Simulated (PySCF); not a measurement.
# Li₂: excited-state relaxation, vibronic structure

What do calculations give for the excited-state relaxation, vibronic structure of Li₂ (`[Li][Li]`)?

Computed with PySCF 2.14.0 and routines of our own; the level stands in each step. Atoms count from 0.

**What is known from experiment.**

Li₂ (dilithium), free molecule: measured properties

In its X ¹Σg⁺ ground state, gas-phase Li₂ is held together by a single long, weak σ bond formed mainly from the two 2s electrons, and the values that follow, all from reference works, describe that bond and the response of its electrons.

The equilibrium bond length is given as 2.673 Å [10], 2.672 Å [7] and 2.67 Å [9], from spectroscopy. The rotational constant Bₑ is 0.6726 cm⁻¹ [10] or 0.672 cm⁻¹ [9], and a further work gives B as 0.67 cm⁻¹ [11]. Taken with the bond length, these constants correspond to ⁷Li₂; for ⁶Li₂ the same bond length would give a Bₑ about 17% larger.

The harmonic stretching wavenumber is 351.4 cm⁻¹ [9] or, rounded, 351 cm⁻¹ [8]. The 351.3 cm⁻¹ given for the Li–Li stretch [7] is also the harmonic constant, not the observed fundamental, and matches these. The harmonic constant is the one to set beside a calculated harmonic frequency, with the mass of ⁷Li used for both atoms.

The weakness of the bond shows in its dissociation energy. Spectroscopic data give D₀, counted from the ground vibrational level, as 8342 cm⁻¹ [5], or about 100 kJ/mol. Another compiled value is 101.0 ± 1.2 kJ/mol [6], and a third, 105 kJ/mol [4], is somewhat above the usual D₀. For comparison with calculation, D₀ is the best defined of the three, but it already includes the zero-point energy: the depth of the potential well, Dₑ, is larger by about 2 kJ/mol.

Removing one electron from the dimer takes 5.1127 ± 0.0003 eV [2], in agreement with a compiled 5.11 eV [1]. A lower figure of 4.96 eV [3] is an old value, about 0.15 eV below the other two, and is not a sound reference.

The diffuse bonding electrons also make the molecule highly polarizable. The average static dipole polarizability is 34 × 10⁻²⁴ cm³ [12], an older value, to be compared with one third of the trace of the calculated tensor.

Sources

[1] a printed reference work, on ionic radii, ionisation potentials and electron affinities
[2] a printed reference work, on gas-phase ionization energies and ion heats of formation
[3] a printed reference work, on Hartree-Fock wave functions of diatomic molecules
[4] a printed reference work, on bond dissociation and ionization energies of small molecules
[5] a printed reference work, on spectroscopic constants of ground-state diatomic molecules
[6] a printed reference work, on dissociation energies of small intermetallic molecules
[7] a printed reference work, on molecular spectroscopy data for small molecules
[8] a printed reference work, on vibrational spectra of diatomic molecules
[9] a printed reference work, on molecular orbitals and spectroscopic parameters of dimers
[10] a printed reference work, on spectroscopic constants of diatomic molecules
[11] a printed reference work, on rotational energy levels and spectroscopy of linear molecules
[12] a printed reference work, on average electric dipole polarizabilities of molecules

This is context; the session makes no direct comparison.

### Step 1. The system as given

2 atoms, charge 0, multiplicity 1; geometry from: GFN2-xTB.

### Step 2. Geometry optimisation at PBE/def2-TZVP

The job: settings as JSON, then the geometry in Å.

```
{"job": {"xc": "PBE", "basis": "def2-TZVP", "grid": 1, "kind": "geom"}, "charge": 0, "multiplicity": 1}
Li     1.151047    -0.002528    -0.003278
Li    -1.148291     0.003796    -0.010870
```

Started as:

```console
OMP_NUM_THREADS=1 python excited_run.py task.json out
```

One launch serves the whole session: the jobs run in the order shown.

Output:

```text
step   0  E = -14.94824124  max force = 0.019207
step   1  E = -14.95338045  max force = 0.008423
step   2  E = -14.95449162  max force = 0.004845
step   3  E = -14.95513053  max force = 0.000899
step   4  E = -14.95515722  max force = 0.000134
step   5  E = -14.95515784  max force = 0.000005
optimisation converged
```

Wall time 1.2 s (1 thread of Arm Neoverse V1, shared host); peak memory 0.22 GiB.

The steps of the relaxation:

| step | energy from step 0 (eV) | largest force component (eV/Å) |
| --- | --- | --- |
| 0 | 0.0000 | 0.9877 |
| 1 | -0.1398 | 0.4331 |
| 2 | -0.1701 | 0.2491 |
| 3 | -0.1875 | 0.0462 |
| 4 | -0.1882 | 0.0069 |
| 5 | -0.1882 | 0.0003 |

The bond:

| bond | before (Å) | after (Å) | change (Å) |
| --- | --- | --- | --- |
| Li0–Li1 | 2.299 | 2.743 | +0.444 |

The next job starts from the end point, and lists it.

| at the end point | value |
| --- | --- |
| point group (found at 0.08 Å tolerance) | Dinfh |
| rotational constants (GHz, main isotopes) | 19.148, 19.148 |
| dipole moment (D) | 0.00 |

### Step 3. Excited-state relaxation: TDA PBE/def2-TZVP

The job: settings as JSON, then the geometry in Å.

```
{"job": {"kind": "xopt", "state": "S1", "method": "TDA", "freq": true, "xc": "PBE", "basis": "def2-TZVP", "grid": 1}, "charge": 0, "multiplicity": 1}
Li     1.372832    -0.003156    -0.002505
Li    -1.370092     0.004424    -0.011643
```

Level: TDA PBE/def2-TZVP excited-state geometry optimisation, gas phase.

Output:

```text
final grid: 10168 points
cycle   1  E = -14.9501367728  dE = -1.873e-02  |g| = 7.238e-02  |ddm| = 8.153e-01
cycle   2  E = -14.9529964718  dE = -2.860e-03  |g| = 4.597e-02  |ddm| = 4.345e-01
cycle   3  E = -14.9551541136  dE = -2.158e-03  |g| = 2.745e-03  |ddm| = 1.779e-01
cycle   4  E = -14.9551577759  dE = -3.662e-06  |g| = 2.254e-04  |ddm| = 5.183e-03
cycle   5  E = -14.9551578392  dE = -6.331e-08  |g| = 7.319e-05  |ddm| = 1.795e-03
cycle   6  E = -14.9551578438  dE = -4.526e-09  |g| = 1.318e-06  |ddm| = 2.709e-04
cycle   7  E = -14.9551578438  dE = -3.656e-12  |g| = 1.821e-07  |ddm| = 1.111e-05
converged SCF energy = -14.9551578438

vertical S1 at the ground-state geometry: 2.2150 eV
step    E(state)/Eh    max force   excitation/eV  root
  0     -14.87363740   0.005213     2.2182      1
  1     -14.87455535   0.000481     2.1729      1
  2     -14.87455835   0.000235     2.1749      1
optimisation converged
vertical emission 2.1749 eV, adiabatic 2.1932 eV, Stokes shift 0.0401 eV, reorganisation 0.0217 (excited) and 0.0183 eV (ground)
zero-point change -0.0007 eV, 0-0 energy 2.1925 eV
frequencies of the excited state (cm-1): 315
```

It took 5.4 s on 1 thread of Arm Neoverse V1, shared host; peak memory 0.23 GiB.

Key values:

| quantity | value |
| --- | --- |
| vertical absorption, S1 | 2.21 eV |
| adiabatic energy, S1 | 2.19 eV |
| vertical emission, S1 | 2.17 eV |
| Stokes shift, S1 | 0.04 eV |
| geometry moved (RMSD), S1 | 0.087 Å |

Bonds of the start that changed most:

| bond | start (Å) | end (Å) |
| --- | --- | --- |
| Li0–Li1 | 2.743 | 2.916 |

The fields below are evaluated on a grid from the run's orbitals.

Frontier orbitals at PBE/def2-TZVP, with the share of their density that lies nearest to each atom:

| orbital | energy (eV) | lies on |
| --- | --- | --- |
| HOMO | -3.23 | Li0, Li1 about 50 % each |
| LUMO | -1.78 | Li0, Li1 about 50 % each |

ELF in a plane through or near 2 of the atoms.

Values, 10 rows by 14 columns:
```
0.00 0.00 0.00 0.03 0.13 0.29 0.41 0.44 0.36 0.21 0.07 0.01 0.00 0.00
0.00 0.00 0.06 0.39 0.78 0.91 0.95 0.95 0.94 0.87 0.62 0.18 0.01 0.00
0.00 0.02 0.28 0.78 0.90 0.97 0.99 0.99 0.99 0.94 0.87 0.57 0.08 0.00
0.00 0.08 0.61 0.19 0.02 0.12 0.95 1.00 0.58 0.03 0.04 0.54 0.33 0.01
0.00 0.18 0.39 0.01 0.95 0.52 0.37 0.94 0.05 0.99 0.42 0.04 0.49 0.03
0.01 0.21 0.29 0.01 1.00 0.96 0.21 0.90 0.19 1.00 0.78 0.02 0.50 0.04
0.00 0.14 0.56 0.02 0.14 0.04 0.69 0.99 0.11 0.17 0.01 0.18 0.44 0.02
0.00 0.04 0.49 0.69 0.43 0.76 0.99 1.00 0.95 0.52 0.53 0.71 0.19 0.01
0.00 0.01 0.18 0.69 0.91 0.97 0.99 0.99 0.98 0.95 0.84 0.44 0.05 0.00
0.00 0.00 0.02 0.14 0.44 0.68 0.78 0.80 0.74 0.58 0.28 0.05 0.00 0.00
```
The map spans 8.1 Å across and 5.2 Å up, centred on the molecule. Atoms in the plane (x, y in Å): Li0 (1.5, 0.0), Li1 (-1.5, 0.0).

On the surface of density 0.002 e/bohr³ the electrostatic potential runs, from the 1st to the 99th percentile, from -0.65 to 6.01 V.

### Step 4. Excited-state relaxation: UKS PBE/def2-TZVP

The job: settings as JSON, then the geometry in Å.

```
{"job": {"kind": "xopt", "state": "T1", "method": "UKS", "freq": true, "xc": "PBE", "basis": "def2-TZVP", "grid": 1}, "charge": 0, "multiplicity": 1}
Li     1.372832    -0.003156    -0.002505
Li    -1.370092     0.004424    -0.011643
```

Level: UKS PBE/def2-TZVP excited-state geometry optimisation, gas phase.

Output:

```text
final grid: 10168 points
cycle   1  E = -14.9501367728  dE = -1.873e-02  |g| = 7.238e-02  |ddm| = 8.153e-01
cycle   2  E = -14.9529964718  dE = -2.860e-03  |g| = 4.597e-02  |ddm| = 4.345e-01
cycle   3  E = -14.9551541136  dE = -2.158e-03  |g| = 2.745e-03  |ddm| = 1.779e-01
cycle   4  E = -14.9551577759  dE = -3.662e-06  |g| = 2.254e-04  |ddm| = 5.183e-03
cycle   5  E = -14.9551578392  dE = -6.331e-08  |g| = 7.319e-05  |ddm| = 1.795e-03
cycle   6  E = -14.9551578438  dE = -4.526e-09  |g| = 1.318e-06  |ddm| = 2.709e-04
cycle   7  E = -14.9551578438  dE = -3.656e-12  |g| = 1.821e-07  |ddm| = 1.111e-05
converged SCF energy = -14.9551578438

vertical T1 at the ground-state geometry: 0.9941 eV
step    E(state)/Eh    max force   <S^2>
  0     -14.91835830   0.011906    2.0000
  1     -14.92213780   0.007336    2.0000
  2     -14.92388111   0.004980    2.0000
  3     -14.92581180   0.001761    2.0000
  4     -14.92620866   0.000721    2.0000
  5     -14.92631268   0.000211    2.0000
  6     -14.92632468   0.000039    2.0000
optimisation converged
vertical emission 0.4149 eV, adiabatic 0.7846 eV, Stokes shift 0.5792 eV, reorganisation 0.2095 (excited) and 0.3697 eV (ground)
zero-point change -0.0132 eV, 0-0 energy 0.7714 eV
frequencies of the excited state (cm-1): 113
```

Run time: 3.1 s. Hardware: 1 thread of Arm Neoverse V1, shared host; peak memory 0.23 GiB.

In short:

| quantity | value |
| --- | --- |
| vertical gap at the ground-state geometry, T1 | 0.99 eV |
| adiabatic energy, T1 | 0.78 eV |
| vertical gap at the relaxed geometry, T1 | 0.41 eV |
| difference of the two gaps, T1 | 0.58 eV |
| geometry moved (RMSD), T1 | 0.509 Å |

Bonds of the start that changed most:

| bond | start (Å) | end (Å) |
| --- | --- | --- |
| Li0–Li1 | 2.743 | 3.761 |

### Step 5. Excited-state relaxation: TDA PBE/def2-TZVP

The job: settings as JSON, then the geometry in Å.

```
{"job": {"kind": "xopt", "state": "T1", "method": "TDA", "xc": "PBE", "basis": "def2-TZVP", "grid": 1}, "charge": 0, "multiplicity": 1}
Li     1.372832    -0.003156    -0.002505
Li    -1.370092     0.004424    -0.011643
```

With the program's defaults for keys left out, this is: TDA PBE/def2-TZVP excited-state geometry optimisation, gas phase.

Output:

```text
final grid: 10168 points
cycle   1  E = -14.9501367728  dE = -1.873e-02  |g| = 7.238e-02  |ddm| = 8.153e-01
cycle   2  E = -14.9529964718  dE = -2.860e-03  |g| = 4.597e-02  |ddm| = 4.345e-01
cycle   3  E = -14.9551541136  dE = -2.158e-03  |g| = 2.745e-03  |ddm| = 1.779e-01
cycle   4  E = -14.9551577759  dE = -3.662e-06  |g| = 2.254e-04  |ddm| = 5.183e-03
cycle   5  E = -14.9551578392  dE = -6.331e-08  |g| = 7.319e-05  |ddm| = 1.795e-03
cycle   6  E = -14.9551578438  dE = -4.526e-09  |g| = 1.318e-06  |ddm| = 2.709e-04
cycle   7  E = -14.9551578438  dE = -3.656e-12  |g| = 1.821e-07  |ddm| = 1.111e-05
converged SCF energy = -14.9551578438

vertical T1 at the ground-state geometry: 0.9180 eV
step    E(state)/Eh    max force   excitation/eV  root
  0     -14.92114170   0.012101     0.9255      1
  1     -14.92493447   0.007471     0.8006      1
  2     -14.92678211   0.004837     0.7074      1
optimisation not converged (near crossing with ground state)
```

Wall time 1.2 s (1 thread of Arm Neoverse V1, shared host); peak memory 0.25 GiB.

**What went wrong.** The excited state lay within 0.8 eV of the ground state, the driver's bar for a possible crossing, so it stopped. The remedy is to use a multireference or spin-flip method there. Numbers from the part that failed are no properties of the molecule.

### Step 6. Vibronic structure: TDA PBE/def2-TZVP

The job: settings as JSON, then the geometry in Å.

```
{"job": {"kind": "vib", "tda": true, "freq": true, "xc": "PBE", "basis": "def2-TZVP", "grid": 1}, "charge": 0, "multiplicity": 1}
Li     1.372832    -0.003156    -0.002505
Li    -1.370092     0.004424    -0.011643
```

Level: TDA PBE/def2-TZVP vertical-gradient vibronic structure (displaced harmonic oscillators, Condon), gas phase.

Output:

```text
final grid: 10168 points
cycle   1  E = -14.9501367728  dE = -1.873e-02  |g| = 7.238e-02  |ddm| = 8.153e-01
cycle   2  E = -14.9529964718  dE = -2.860e-03  |g| = 4.597e-02  |ddm| = 4.345e-01
cycle   3  E = -14.9551541136  dE = -2.158e-03  |g| = 2.745e-03  |ddm| = 1.779e-01
cycle   4  E = -14.9551577759  dE = -3.662e-06  |g| = 2.254e-04  |ddm| = 5.183e-03
cycle   5  E = -14.9551578392  dE = -6.331e-08  |g| = 7.319e-05  |ddm| = 1.795e-03
cycle   6  E = -14.9551578438  dE = -4.526e-09  |g| = 1.318e-06  |ddm| = 2.709e-04
cycle   7  E = -14.9551578438  dE = -3.656e-12  |g| = 1.821e-07  |ddm| = 1.111e-05
converged SCF energy = -14.9551578438

Singlet excitations (eV, f): 2.215 (0.7148)  3.051 (0.0000)  3.172 (0.7687)  3.172 (0.7687)  3.629 (0.0000)  3.629 (0.0000)

State S1  2.2150 eV  f = 0.71483  H->L 0.97
  relaxed dipole 0.000 D, largest gradient of the excitation energy 0.0048 Eh/bohr
  mode    cm-1        S   lambda/meV  Raman
    1    326.4    0.5496      22.2   1.000
  reorganisation energy 0.0222 eV, total S 0.550, 0-0 2.1927 eV
  absorption maximum 2.195 eV, width 0.076 eV

State S3  3.1725 eV  f = 0.76865  H->L+2 0.70, H->L+1 0.30
  relaxed dipole 0.000 D, largest gradient of the excitation energy 0.0054 Eh/bohr
  mode    cm-1        S   lambda/meV  Raman
    1    326.4    0.6889      27.9   1.000
  reorganisation energy 0.0279 eV, total S 0.689, 0-0 3.1446 eV
  absorption maximum 3.147 eV, width 0.082 eV

State S4  3.1725 eV  f = 0.76865  H->L+1 0.70, H->L+2 0.30
  relaxed dipole 0.000 D, largest gradient of the excitation energy 0.0054 Eh/bohr
  mode    cm-1        S   lambda/meV  Raman
    1    326.4    0.6889      27.9   1.000
  reorganisation energy 0.0279 eV, total S 0.689, 0-0 3.1446 eV
  absorption maximum 3.147 eV, width 0.082 eV

State T1  0.9180 eV  f = 0.00000  H->L 1.00
  relaxed dipole 0.000 D, largest gradient of the excitation energy 0.0118 Eh/bohr
  mode    cm-1        S   lambda/meV  Raman
    1    326.4    3.2982     133.5   1.000
  reorganisation energy 0.1335 eV, total S 3.298, 0-0 0.7846 eV
  absorption maximum 0.907 eV, width 0.208 eV
```

Wall time 0.76 s (1 thread of Arm Neoverse V1, shared host); peak memory 0.26 GiB.

### Step 7. What came out

| quantity | value |
| --- | --- |
| point group | Dinfh |
| rotational constants (main isotopes) | 19.15, 19.15 GHz |
| vertical absorption, S1 (step 3, TDA PBE/def2-TZVP) | 2.21 eV |
| adiabatic energy, S1 (step 3, TDA PBE/def2-TZVP) | 2.19 eV |
| vertical emission, S1 (step 3, TDA PBE/def2-TZVP) | 2.17 eV |
| Stokes shift, S1 (step 3, TDA PBE/def2-TZVP) | 0.04 eV |
| surface potential, 1st and 99th percentile | -0.65 V and 6.01 V |
| vertical gap at the ground-state geometry, T1 (step 4, UKS PBE/def2-TZVP) | 0.99 eV |
| adiabatic energy, T1 (step 4, UKS PBE/def2-TZVP) | 0.78 eV |
| vertical gap at the relaxed geometry, T1 (step 4, UKS PBE/def2-TZVP) | 0.41 eV |
| difference of the two gaps, T1 (step 4, UKS PBE/def2-TZVP) | 0.58 eV |
| S1: vertical, reorganisation, 0-0, total S (step 6, TDA PBE/def2-TZVP, modes from PBE/def2-TZVP) | 2.21, 0.02, 2.19 eV; 0.6 |
| S3: vertical, reorganisation, 0-0, total S (step 6, TDA PBE/def2-TZVP, modes from PBE/def2-TZVP) | 3.17, 0.03, 3.14 eV; 0.7 |
| S4: vertical, reorganisation, 0-0, total S (step 6, TDA PBE/def2-TZVP, modes from PBE/def2-TZVP) | 3.17, 0.03, 3.14 eV; 0.7 |
| runs | 1 failed, 0 ended on unsound input |

In words: Relaxing lowered the energy by 0.188 eV in 5 steps; the close pair that moved most is Li0–Li1, from 2.299 to 2.743 Å. In step 3 (excited-state relaxation), among the bonds Li0–Li1 changes most, from 2.743 to 2.916 Å. In step 4 the harmonic model is doubtful. In step 4 the gap at the relaxed geometry is under 0.8 eV, where a single closed-shell reference fails, so that gap and differences built on it are unreliable. In step 4 (excited-state relaxation), among the bonds Li0–Li1 changes most, from 2.743 to 3.761 Å. Some states lie very close; unless symmetry makes them partners, their order is unsure. The vibronic model keeps the ground-state modes and shifts them along the gradient alone, so it can miss much of the relaxation that a full optimisation finds. ΔSCF (UKS) and response values aren't on one footing and may follow different states, so their differences aren't method errors alone, and singlets and triplets from the two don't rank.
